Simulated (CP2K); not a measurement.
# GeF2 (SMILES [F][Ge][F]) at PBE0/TZV2P-MOLOPT-PBE0-GTH (core potential)

Aim: the vertical singlet–triplet gap of GeF2 at PBE0/TZV2P-MOLOPT-PBE0-GTH (core potential), from 2 runs. 

Program for the calculation: CP2K 2026.2.

4 further runs of the same task are left out: 1 that didn't finish, 3 set aside as unsound or not needed.

**What is known from experiment.**

Gas-phase and matrix data for the germanium difluoride molecule, GeF₂

All values here are compiled in reference works and describe the single GeF₂ molecule, not the solid difluoride. The structure is the best established part. Microwave spectroscopy of the gas gives an equilibrium Ge–F bond length of 1.7321 Å [3] and an equilibrium F–Ge–F angle of 97.17° [3] or 97.15° [4]. Being equilibrium parameters, they can be set directly beside a computed energy minimum. The electric dipole moment of the gas-phase molecule is 2.61 D [2].

The electronic origin T₀₀ of the lowest-lying ³B₁ state, measured from the ¹A₁ ground state by electronic spectroscopy of the gas, is 30582.7 cm⁻¹ [5]. It connects the vibrational ground levels of the two states and is neither a vertical excitation energy nor a difference between potential minima.

For the molecule held in a matrix, two sets of stretching wavenumbers are compiled. One places the symmetric stretch ν₁ at 692 cm⁻¹ and the antisymmetric stretch ν₃ at 663 cm⁻¹ [6]; the other has 685 and 655 cm⁻¹ [7]. The sets differ by 7 to 8 cm⁻¹, but in both the symmetric stretch is the higher of the two. The bend ν₂ is given as 263 cm⁻¹ [7], a value that may come from gas-phase work rather than from a matrix. Anharmonicity lowers the observed stretching fundamentals by roughly 1% relative to computed harmonic wavenumbers.

The enthalpy of formation of the gas from the elements at 298 K is −574 ± 20 kJ/mol [1]. An uncertainty of that size, about 0.2 eV per molecule, allows only a coarse check on computed energies.

Sources

[1] a printed reference work, on enthalpies of formation of free radicals
[2] a printed reference work, on electric dipole moments of small molecules
[3] a printed reference work, on gas-phase molecular structures, bond lengths and angles
[4] a printed reference work, on gas-phase structures of small inorganic molecules
[5] a printed reference work, on spectroscopy of triatomic heavy carbene analogs
[6] a printed reference work, on vibrational frequencies of triatomic metal halide molecules
[7] a printed reference work, on vibrational frequencies of triatomic metal halides

The runs below aren't set against these values.

## 1. The system as given

GeF2 has 3 atoms, charge 0, and is taken as a singlet. SMILES: `[F][Ge][F]`. Geometry: relaxed at PBE0-D4/def2-TZVP.

Bond lengths: F1–Ge2 1.745 Å, Ge2–F3 1.745 Å. Angles: F1–Ge2–F3 97.2°.

## 2. A single-point energy at PBE0/TZV2P-MOLOPT-PBE0-GTH (core potential)

Contents of mol.inp:

```
&FORCE_EVAL
 METHOD QUICKSTEP
 &DFT
  BASIS_SET_FILE_NAME BASIS_MOLOPT_UZH
  BASIS_SET_FILE_NAME BASIS_ADMM_UZH
  POTENTIAL_FILE_NAME POTENTIAL_UZH
  CHARGE 0
  MULTIPLICITY 1
  &QS
   METHOD GPW
   EPS_DEFAULT 1.0E-10
  &END QS
  &MGRID
   CUTOFF 400
   REL_CUTOFF 50
   NGRIDS 4
  &END MGRID
  &POISSON
   PERIODIC NONE
   POISSON_SOLVER MULTIPOLE
  &END POISSON
  &SCF
   SCF_GUESS ATOMIC
   EPS_SCF 1.0E-06
   MAX_SCF 100
   ADDED_MOS 10
   &DIAGONALIZATION
    ALGORITHM STANDARD
   &END DIAGONALIZATION
   &MIXING
    METHOD DIRECT_P_MIXING
    ALPHA 0.4
   &END MIXING
  &END SCF
  &XC
   &XC_FUNCTIONAL
    &PBE
     SCALE_X 0.75
     SCALE_C 1.0
    &END PBE
   &END XC_FUNCTIONAL
   &HF
    FRACTION 0.25
    &SCREENING
     EPS_SCHWARZ 1.0E-09
     SCREEN_ON_INITIAL_P F
    &END SCREENING
    &INTERACTION_POTENTIAL
     POTENTIAL_TYPE COULOMB
    &END INTERACTION_POTENTIAL
    &MEMORY
     MAX_MEMORY 1050
    &END MEMORY
   &END HF
  &END XC
  &AUXILIARY_DENSITY_MATRIX_METHOD
   ADMM_TYPE ADMMS
   EXCH_CORRECTION_FUNC PBEX
  &END AUXILIARY_DENSITY_MATRIX_METHOD
  &PRINT
   &MOMENTS
    PERIODIC F
    REFERENCE COM
    MAX_MOMENT 1
   &END MOMENTS
   &MO ON
    ENERGIES T
    OCCUPATION_NUMBERS T
    NDIGITS 6
    &EACH
     QS_SCF 0
    &END EACH
    ADD_LAST NUMERIC
   &END MO
   &HIRSHFELD OFF
   &END HIRSHFELD
  &END PRINT
 &END DFT
 &SUBSYS
  &CELL
   ABC [angstrom] 8.3 9.4 7.8
   PERIODIC NONE
  &END CELL
  &COORD
   SCALED T
   F    0.42087952   0.37053723   0.44758333
   Ge   0.57912048   0.45634574   0.55241667
   F    0.50563855   0.62946277   0.53240385
  &END COORD
  &KIND F
   BASIS_SET ORB TZV2P-MOLOPT-PBE0-GTH-q7
   BASIS_SET AUX_FIT admm-tzp-q7
   POTENTIAL GTH-PBE0-q7
  &END KIND
  &KIND Ge
   BASIS_SET ORB TZV2P-MOLOPT-PBE0-GTH-q4
   BASIS_SET AUX_FIT admm-tzp-q4
   POTENTIAL GTH-PBE0-q4
  &END KIND
 &END SUBSYS
&END FORCE_EVAL
&GLOBAL
 PROJECT mol
 RUN_TYPE ENERGY
 PRINT_LEVEL MEDIUM
&END GLOBAL
```

On the command line:

```console
$ OMP_NUM_THREADS=1 cp2k.psmp -i mol.inp -o mol.out
```

What it wrote (excerpt; [...] marks lines left out):

```text
CP2K| version string:                                       CP2K version 2026.2
[...]
 GLOBAL| Method name                                                        CP2K
[...]
 GLOBAL| Run type                                                         ENERGY
[...]
 DFT| Spin restricted Kohn-Sham (RKS) calculation                            RKS
 DFT| Multiplicity                                                             1
[...]
 DFT| Charge                                                                   0
[...]
 FUNCTIONAL| PBE:
 QS| Method:                                                                 GPW
[...]
 QS| Density cutoff [a.u.]:                                                200.0
[...]
 QS| Relative density cutoff [a.u.]:                                        25.0
[...]
                             - Atoms:                                          3
[...]
                             - Spherical basis functions:                     87
[...]
 Number of electrons:                                                         18
[...]
     1 P_Mix/Diag. 0.40E+00    1.4     0.79069121       -50.2368033782 -5.02E+01
[...]
    14 DIIS/Diag.  0.10E-05    1.1     0.00000060       -52.3539603048 -4.42E-11
  *** SCF run converged in    14 steps ***
[...]
  Overlap energy of the core charge distribution:               0.00000014647820
  Self energy of the core charge distribution:               -139.66273595665112
  Core Hamiltonian energy:                                     38.17715169994591
  Hartree energy:                                              59.51216639356119
  Exchange-correlation energy:                                 -7.97392818032048
  Hartree-Fock Exchange energy:                                -2.40661440779610
  Total energy:                                               -52.35396030478239
[...]
                     Mulliken Population Analysis
 #  Atom  Element  Kind  Atomic population                           Net charge
       1     F        1          7.491740                             -0.491740
       2     Ge       2          3.016473                              0.983527
       3     F        1          7.491787                             -0.491787
 # Total charge                             18.000000                  0.000000
[...]
  Dipole moment [Debye]
    X=  0.2253562E+01 Y= -0.9797035E+00 Z=  0.1140343E+01  Total=      2.7090114
 ENERGY| Total FORCE_EVAL ( QS ) energy [hartree]            -52.353960304782390
[...]
```

Run time: 17 s. Hardware: 1 thread of Intel Xeon 6975P-C (Granite Rapids), shared host; peak memory 0.67 GiB.

## 3. The triplet at the same level

Contents of qs.inp:

```
&GLOBAL
    PROJECT_NAME qs
    RUN_TYPE ENERGY
    PRINT_LEVEL MEDIUM
&END GLOBAL
&FORCE_EVAL
    METHOD QUICKSTEP
    &DFT
        BASIS_SET_FILE_NAME BASIS_MOLOPT_UZH
        BASIS_SET_FILE_NAME BASIS_ADMM_UZH
        POTENTIAL_FILE_NAME POTENTIAL_UZH
        CHARGE 0
        MULTIPLICITY 3
        UKS T
        &QS
            METHOD GPW
            EPS_DEFAULT 1.0E-10
        &END QS
        &MGRID
            CUTOFF 400
            REL_CUTOFF 50
            NGRIDS 4
        &END MGRID
        &POISSON
            PERIODIC NONE
            POISSON_SOLVER MULTIPOLE
        &END POISSON
        ! self-consistent field
        &SCF
            SCF_GUESS ATOMIC
            EPS_SCF 1.0E-06
            MAX_SCF 50
            &OT ON
                MINIMIZER DIIS
                PRECONDITIONER FULL_ALL
            &END OT
            &OUTER_SCF
                EPS_SCF 1.0E-06
                MAX_SCF 10
            &END OUTER_SCF
        &END SCF
        ! exchange and correlation
        &XC
            &XC_FUNCTIONAL
                &PBE
                    SCALE_X 0.75
                    SCALE_C 1.0
                &END PBE
            &END XC_FUNCTIONAL
            &HF
                FRACTION 0.25
                &SCREENING
                    EPS_SCHWARZ 1.0E-09
                    SCREEN_ON_INITIAL_P F
                &END SCREENING
                &INTERACTION_POTENTIAL
                    POTENTIAL_TYPE COULOMB
                &END INTERACTION_POTENTIAL
                &MEMORY
                    MAX_MEMORY 1050
                &END MEMORY
            &END HF
        &END XC
        &AUXILIARY_DENSITY_MATRIX_METHOD
            ADMM_TYPE ADMMS
            EXCH_CORRECTION_FUNC PBEX
        &END AUXILIARY_DENSITY_MATRIX_METHOD
        &PRINT
            &MOMENTS
                PERIODIC F
                REFERENCE COM
                MAX_MOMENT 1
            &END MOMENTS
            &MO_CUBES
                NLUMO 5
                NHOMO -1
                WRITE_CUBE F
            &END MO_CUBES
            &HIRSHFELD OFF
            &END HIRSHFELD
        &END PRINT
    &END DFT
    ! atoms, cell and kinds
    &SUBSYS
        &CELL
            ABC [angstrom] 8.3 9.4 7.8
            PERIODIC NONE
        &END CELL
        &COORD
            F      3.493300     3.483050     3.491150
            Ge     4.806700     4.289650     4.308850
            F      4.196800     5.916950     4.152750
        &END COORD
        &KIND F
            BASIS_SET ORB TZV2P-MOLOPT-PBE0-GTH-q7
            BASIS_SET AUX_FIT admm-tzp-q7
            POTENTIAL GTH-PBE0-q7
        &END KIND
        &KIND Ge
            BASIS_SET ORB TZV2P-MOLOPT-PBE0-GTH-q4
            BASIS_SET AUX_FIT admm-tzp-q4
            POTENTIAL GTH-PBE0-q4
        &END KIND
    &END SUBSYS
&END FORCE_EVAL
```

On the command line:

```console
$ OMP_NUM_THREADS=1 cp2k.psmp -i qs.inp -o qs.out
```

What it wrote (excerpt; [...] marks lines left out):

```text
CP2K| version string:                                       CP2K version 2026.2
[...]
 GLOBAL| Method name                                                        CP2K
[...]
 GLOBAL| Run type                                                         ENERGY
[...]
 DFT| Spin unrestricted (spin-polarized) Kohn-Sham calculation               UKS
 DFT| Multiplicity                                                             3
[...]
 DFT| Charge                                                                   0
[...]
 FUNCTIONAL| PBE:
 QS| Method:                                                                 GPW
[...]
 QS| Density cutoff [a.u.]:                                                200.0
[...]
 QS| Relative density cutoff [a.u.]:                                        25.0
[...]
                             - Atoms:                                          3
[...]
                             - Spherical basis functions:                     87
[...]
 Number of electrons:                                                         10
[...]
     1 OT DIIS     0.15E+00    3.9     0.08512546       -50.7898284055 -5.08E+01
[...]
    30 OT DIIS     0.15E+00    3.2     0.00000096       -52.2205349092 -8.29E-10
  *** SCF run converged in    30 steps ***
[...]
  Overlap energy of the core charge distribution:               0.00000014647832
  Self energy of the core charge distribution:               -139.66273595665112
  Core Hamiltonian energy:                                     38.16971492162823
  Hartree energy:                                              59.64776918895045
  Exchange-correlation energy:                                 -7.96677219048892
  Hartree-Fock Exchange energy:                                -2.40851101906781
  Total energy:                                               -52.22053490915084
[...]
                     Mulliken Population Analysis
 #  Atom  Element  Kind  Atomic population (alpha,beta) Net charge  Spin moment
       1     F        1         3.795534     3.641771    -0.437306     0.153763
       2     Ge       2         2.408701     0.716002     0.875297     1.692699
       3     F        1         3.795764     3.642226    -0.437991     0.153538
 # Total charge and spin       10.000000     8.000000     0.000000     2.000000
[...]
 HOMO - LUMO gap [eV] :    5.306649
 ENERGY| Total FORCE_EVAL ( QS ) energy [hartree]            -52.220534909150842
[...]
```

Run time: 99 s. Hardware: 1 thread of Intel Xeon 6975P-C (Granite Rapids), shared host; peak memory 0.86 GiB.

## 4. What came out

At PBE0/TZV2P-MOLOPT-PBE0-GTH (core potential):

```
                                        quantity         value
                           singlet: total energy  -52.35396 Eh
                          singlet: dipole moment        2.71 D
                            singlet: HOMO energy      -9.14 eV
                            singlet: LUMO energy      -2.60 eV
                          singlet: HOMO–LUMO gap       6.54 eV
                           triplet: total energy  -52.22053 Eh
                          triplet: dipole moment        2.77 D
     triplet: HOMO energy (highest over α and β)      -5.59 eV
                                   triplet: ⟨S²⟩         2.004
vertical energy of the triplet above the singlet      3.631 eV
```

At this shape the triplet lies 3.63 eV (84 kcal/mol) above the singlet.
